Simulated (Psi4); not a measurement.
**One shape, several levels: GeCl2 (SMILES [Cl][Ge][Cl])**

Aim: a comparison of 5 runs (B3LYP/6-31G**, B3LYP/6-31G*, HCTH/120/cc-pVTZ, MP2/cc-pVDZ) of GeCl2. 

Program for the calculation: Psi4 1.11.

1 further run of the same task is left out (it didn't finish).

**What is known from experiment.**

The values below come from reference works and concern the single bent molecule, in the gas except where a matrix is named.

Gas electron diffraction gives a Ge–Cl bond length of 2.183 Å and a Cl–Ge–Cl angle of 100.3° [2]. Both are thermal averages. Vibrational averaging makes the diffraction distance longer than the equilibrium distance r_e, by roughly 0.01 Å here, so it does not allow a direct test of r_e at the level of thousandths of an ångström.

For the ¹A₁ ground state in the gas, the symmetric stretch ν₁ is 391 cm⁻¹ and the bend ν₂ is 159 cm⁻¹ [3]. Raman spectra of the molecule isolated in solid N₂ at 5 K give ν₁ = 390 cm⁻¹ and ν₃ = 362 cm⁻¹ [4]. The ν₃ value thus belongs to a molecule perturbed by its host and is a looser guide to the free one.

The origin T₀₀ of the transition from ¹A₁ to the triplet ³B₁ lies at 22315.0 cm⁻¹ [3]. It connects vibrational ground levels, so its counterpart is an adiabatic singlet–triplet separation with zero-point energies included, not a vertical excitation.

The enthalpy of formation of the gas from the elements at 298 K is −171 ± 5 kJ/mol [1], which allows a check on energies only to within that margin.

Sources

[1] a printed reference work, on enthalpies of formation of free radicals
[2] a printed reference work, on gas-phase molecular structures, bond lengths and angles
[3] a printed reference work, on spectroscopy of triatomic heavy carbene analogs
[4] a printed reference work, on Raman vibrational frequencies of matrix-isolated small molecules

This is context; the session makes no direct comparison.

**1. The system as given**

The species is GeCl2 (3 atoms), meant as a singlet with charge 0. SMILES: `[Cl][Ge][Cl]`. The shape comes from GFN2-xTB, which is rough for such elements, and wasn't checked as a minimum.

Bond lengths: Ge1–Cl2 2.162 Å, Ge1–Cl3 2.162 Å. Angles: Cl2–Ge1–Cl3 99.5°.

**2. Energy and gradient at B3LYP/6-31G(d,p) (spherical functions) (run 1)**

The input, cl2ge.dat:

```
memory 1600 MB

molecule {
  0 1
  Ge     0.00924076    -0.01343595    -1.75967517
  Cl     3.11396630    -0.03556465     0.89710968
  Cl    -3.12320706     0.04900060     0.86256549
  units au
  symmetry c1
}

set {
  basis                6-31G**
  puream               true
  e_convergence        1e-09
  d_convergence        1e-08
  scf_type             pk
  dft_radial_points    99
  dft_spherical_points 590
}

e, wfn = gradient('b3lyp', return_wfn=True)
oeprop(wfn, 'DIPOLE', 'WIBERG_LOWDIN_INDICES', 'MAYER_INDICES', title='B3LYP')
print_variables()
```

Launch:

```bash
$ psi4 -n 1 cl2ge.dat cl2ge.out
```

cl2ge.out:

```text
[...]
  Running in c1 symmetry.
[...]
  Nuclear repulsion =  312.606018086892789
[...]
  Multiplicity = 1
[...]
  Nalpha       = 33
  Nbeta        = 33
[...]
    Number of basis functions: 68
[...]
   @RKS iter   1: -2995.93544703277621   -2.21044e+00   3.89955e-02 DIIS/ADIIS
[...]
   @RKS iter  11: -2997.23954919014386   -9.09495e-13   7.34153e-09 DIIS
[...]
  @RKS Final Energy: -2997.23954919014386
   => Energetics <=
    Nuclear Repulsion Energy =            312.6060180868927887
    One-Electron Energy =               -4787.7200879099946178
    Two-Electron Energy =                1587.0127089066450026
    DFT Exchange-Correlation Energy =    -109.1381882736870068
    Empirical Dispersion Energy =           0.0000000000000000
    VV10 Nonlocal Energy =                  0.0000000000000000
    Total Energy =                      -2997.2395491901438618
[...]
  -Total Gradient:
     Atom            X                  Y                   Z
    ------   -----------------  -----------------  -----------------
       1        0.000197414533     0.020474877354     0.000000000000
       2        0.014524729070    -0.010283172410    -0.000000000000
       3       -0.014722117738    -0.010195450495     0.000000000000
[...]
```

It took 6 s on 1 thread of AMD EPYC 9R45 (Zen 5), shared host; peak memory 0.49 GiB.

**3. Energy and forces at B3LYP/6-31G(d) (Cartesian functions) (run 2)**

The input, calc.py:

```python
import psi4

psi4.set_memory('1600 MB')
psi4.set_num_threads(1)
psi4.core.set_output_file('psi4.out', False)

m = psi4.geometry("""
0 1
Ge
Cl 1 2.162407
Cl 1 2.162016 2 99.51574
symmetry c1
no_reorient
no_com
""")

options = {'basis': '6-31G*', 'puream': False, 'e_convergence': 1e-09, 'd_convergence': 1e-08, 'scf_type': 'pk', 'dft_radial_points': 99, 'dft_spherical_points': 590}
psi4.set_options(options)

result = psi4.gradient('b3lyp')
print('gradient / Eh bohr^-1')
print(result.np.round(6))
```

Launch:

```bash
$ python calc.py
```

psi4.out:

```text
[...]
  Running in c1 symmetry.
[...]
  Nuclear repulsion =  312.606023747845882
[...]
  Multiplicity = 1
[...]
  Nalpha       = 33
  Nbeta        = 33
[...]
    Number of basis functions: 73
[...]
   @RKS iter   1: -2995.80443770879174   -2.04413e+00   3.95350e-02 ADIIS/DIIS
[...]
   @RKS iter  11: -2997.25146812540970   -9.09495e-13   9.22256e-09 DIIS
[...]
  @RKS Final Energy: -2997.25146812540970
   => Energetics <=
    Nuclear Repulsion Energy =            312.6060237478458816
    One-Electron Energy =               -4787.6541763387476749
    Two-Electron Energy =                1586.8946829934855032
    DFT Exchange-Correlation Energy =    -109.0979985279935676
    Empirical Dispersion Energy =           0.0000000000000000
    VV10 Nonlocal Energy =                  0.0000000000000000
    Total Energy =                      -2997.2514681254097013
[...]
  -Total Gradient:
     Atom            X                  Y                   Z
    ------   -----------------  -----------------  -----------------
       1       -0.016177218363    -0.013579672607     0.000000000000
       2       -0.001595435907     0.018179850647     0.000000000000
       3        0.017775596849    -0.004597627004    -0.000000000000
[...]
```

Standard output:

```text
gradient / Eh bohr^-1
[[-0.016177 -0.01358   0.      ]
 [-0.001595  0.01818   0.      ]
 [ 0.017776 -0.004598 -0.      ]]
```

Run time: 6.3 s. Hardware: 1 thread of AMD EPYC 9R45 (Zen 5), shared host; peak memory 0.52 GiB.

Runs 3 to 4 aren't shown in full; the table further down has their settings and results.

**4. The energy at MP2/cc-pVDZ (run 5)**

The input, cl2ge.xyz:

```xyz
3
Cl2Ge
Ge     0.004890    -0.007110    -0.931180
Cl     1.647840    -0.018820     0.474730
Cl    -1.652730     0.025930     0.456450
```

The input, cl2ge.py:

```python
import psi4

psi4.set_memory(1600000000)
psi4.set_num_threads(1)
psi4.set_output_file('cl2ge.out', False)

with open('cl2ge.xyz') as f:
    atoms = ''.join(f.readlines()[2:])
mol = psi4.geometry('0 1\n' + atoms + 'symmetry c1')

psi4.set_options(dict(puream=True, e_convergence=1e-09, d_convergence=1e-08, scf_type='pk', num_frozen_docc=19, mp2_type='conv'))

result, w = psi4.energy('mp2/cc-pVDZ', return_wfn=True)
print(f'mp2/cc-pVDZ energy: {result:.10f} Eh')
for k, v in sorted(psi4.core.scalar_variables().items()):
    print(f'{k:45s} {v:18.10f}')
```

Launch:

```bash
$ python cl2ge.py
```

cl2ge.out:

```text
[...]
  Running in c1 symmetry.
[...]
  Nuclear repulsion =  312.606017933749115
[...]
  Multiplicity = 1
[...]
  Nalpha       = 33
  Nbeta        = 33
[...]
    Number of basis functions: 63
[...]
   @RHF iter   1: -2993.98748390485525   -4.22906e+00   1.50238e-02 DIIS/ADIIS
[...]
   @RHF iter  11: -2994.43007728391740   -9.09495e-13   5.45392e-09 DIIS
[...]
  @RHF Final Energy: -2994.43007728391740
   => Energetics <=
    Nuclear Repulsion Energy =            312.6060179337491149
    One-Electron Energy =               -4788.0231787761631495
    Two-Electron Energy =                1480.9870835584963515
    Total Energy =                      -2994.4300772839178535
[...]
 Multipole Moments:
 ------------------------------------------------------------------------------------
     Multipole            Electronic (a.u.)      Nuclear  (a.u.)        Total (a.u.)
 ------------------------------------------------------------------------------------
 L = 1.  Multiply by 2.5417464519 to convert [e a0] to [Debye]
 Dipole X            :         -0.0310496            0.0270492           -0.0040004
 Dipole Y            :         -5.9605929            5.0515769           -0.9090160
 Dipole Z            :         -0.0000000            0.0000000           -0.0000000
 Magnitude           :                                                    0.9090248
[...]
	SCS-MP2 Total Energy (a.u.)        : -2994.77273914489069
	SOS-MP2 Total Energy (a.u.)        : -2994.74050613357849
	SCSN-MP2 Total Energy (a.u.)       : -2994.60026758364484
[...]
	SOS-PI-MP2 Total Energy (a.u.)     : -2994.79224427518875
[...]
	MP2 Total Energy (a.u.)            : -2994.78546702590438
[...]
```

Standard output:

```text
mp2/cc-pVDZ energy: -2994.7854670259 Eh
CURRENT CORRELATION ENERGY                         -0.3553897420
CURRENT ENERGY                                  -2994.7854670259
CURRENT REFERENCE ENERGY                        -2994.4300772839
DD SOLVATION ENERGY                                 0.0000000000
HF KINETIC ENERGY                                2993.8021559305
HF POTENTIAL ENERGY                             -5988.2322332144
HF TOTAL ENERGY                                 -2994.4300772839
HF VIRIAL RATIO                                     2.0002097404
MP2 CORRELATION ENERGY                             -0.3553897420
MP2 DOUBLES ENERGY                                 -0.3553897420
MP2 OPPOSITE-SPIN CORRELATION ENERGY               -0.2586907081
MP2 SAME-SPIN CORRELATION ENERGY                   -0.0966990339
MP2 SINGLES ENERGY                                  0.0000000000
MP2 TOTAL ENERGY                                -2994.7854670259
NUCLEAR REPULSION ENERGY                          312.6060179337
ONE-ELECTRON ENERGY                             -4788.0231787762
PCM POLARIZATION ENERGY                             0.0000000000
PE ENERGY                                           0.0000000000
SCF ITERATION ENERGY                            -2994.4300772839
SCF ITERATIONS                                     11.0000000000
SCF TOTAL ENERGY                                -2994.4300772839
SCS(N)-MP2 CORRELATION ENERGY                      -0.1701902997
SCS(N)-MP2 TOTAL ENERGY                         -2994.6002675836
SCS-MP2 CORRELATION ENERGY                         -0.3426618610
SCS-MP2 TOTAL ENERGY                            -2994.7727391449
SCS-MP2-VDW CORRELATION ENERGY                     -0.3794736233
SCS-MP2-VDW TOTAL ENERGY                        -2994.8095509072
SOS-MP2 CORRELATION ENERGY                         -0.3104288497
SOS-MP2 TOTAL ENERGY                            -2994.7405061336
SOS-PI-MP2 CORRELATION ENERGY                      -0.3621669913
SOS-PI-MP2 TOTAL ENERGY                         -2994.7922442752
TWO-ELECTRON ENERGY                              1480.9870835585
```

Run time: 13 s. Hardware: 1 thread of AMD EPYC 9R45 (Zen 5), shared host; peak memory 0.41 GiB.

**5. Overview of the runs**

| run | level | Cartesian functions | task | energy (Eh) | dipole moment (D) | HOMO energy (eV) | LUMO energy (eV) | wall time |
| --- | --- | --- | --- | --- | --- | --- | --- | --- |
| 1 | B3LYP/6-31G** (spherical functions) | no | gradient | -2997.239549 | 1.99 | -7.91 | -3.26 | 6 s |
| 2 | B3LYP/6-31G* (Cartesian functions) | yes | gradient | -2997.251468 | 1.99 | -7.90 | -3.25 | 6.3 s |
| 3 | HCTH/120/cc-pVTZ (Coulomb fitting set, ddCOSMO n-heptane) | no | properties | -2998.909866 | 2.13 | -7.04 | -3.66 | 17 s |
| 4 | HCTH/120/cc-pVTZ (density fitting, ddCOSMO n-heptane) | no | properties | -2998.909759 | 2.13 | -7.04 | -3.66 | 17 s |
| 5 | MP2/cc-pVDZ | no | energy | -2994.785467 | – | -10.49 | -0.01 | 13 s |

**6. Outcome**

```
                                           quantity           value
                                run 5: total energy  -2994.78547 Eh
         run 5: HOMO energy (Hartree–Fock orbitals)       -10.49 eV
         run 5: LUMO energy (Hartree–Fock orbitals)        -0.01 eV
       run 5: HOMO–LUMO gap (Hartree–Fock orbitals)        10.48 eV
run 5: correlation energy (19 core orbitals frozen)      -355.4 mEh
```

**Reading.** Over runs 1, 2, 3, 4 the dipole moment (its size) runs from 1.99 D (B3LYP/6-31G**) to 2.13 D (HCTH/120/cc-pVTZ). The two ends differ in method and basis and solvent. Over runs 1, 2, 3, 4 the HOMO–LUMO gap runs from 3.38 eV (HCTH/120/cc-pVTZ) to 4.65 eV (B3LYP/6-31G*). Totals of different functionals can't be ranked against each other. All runs together took 60 s, the longest 17 s.
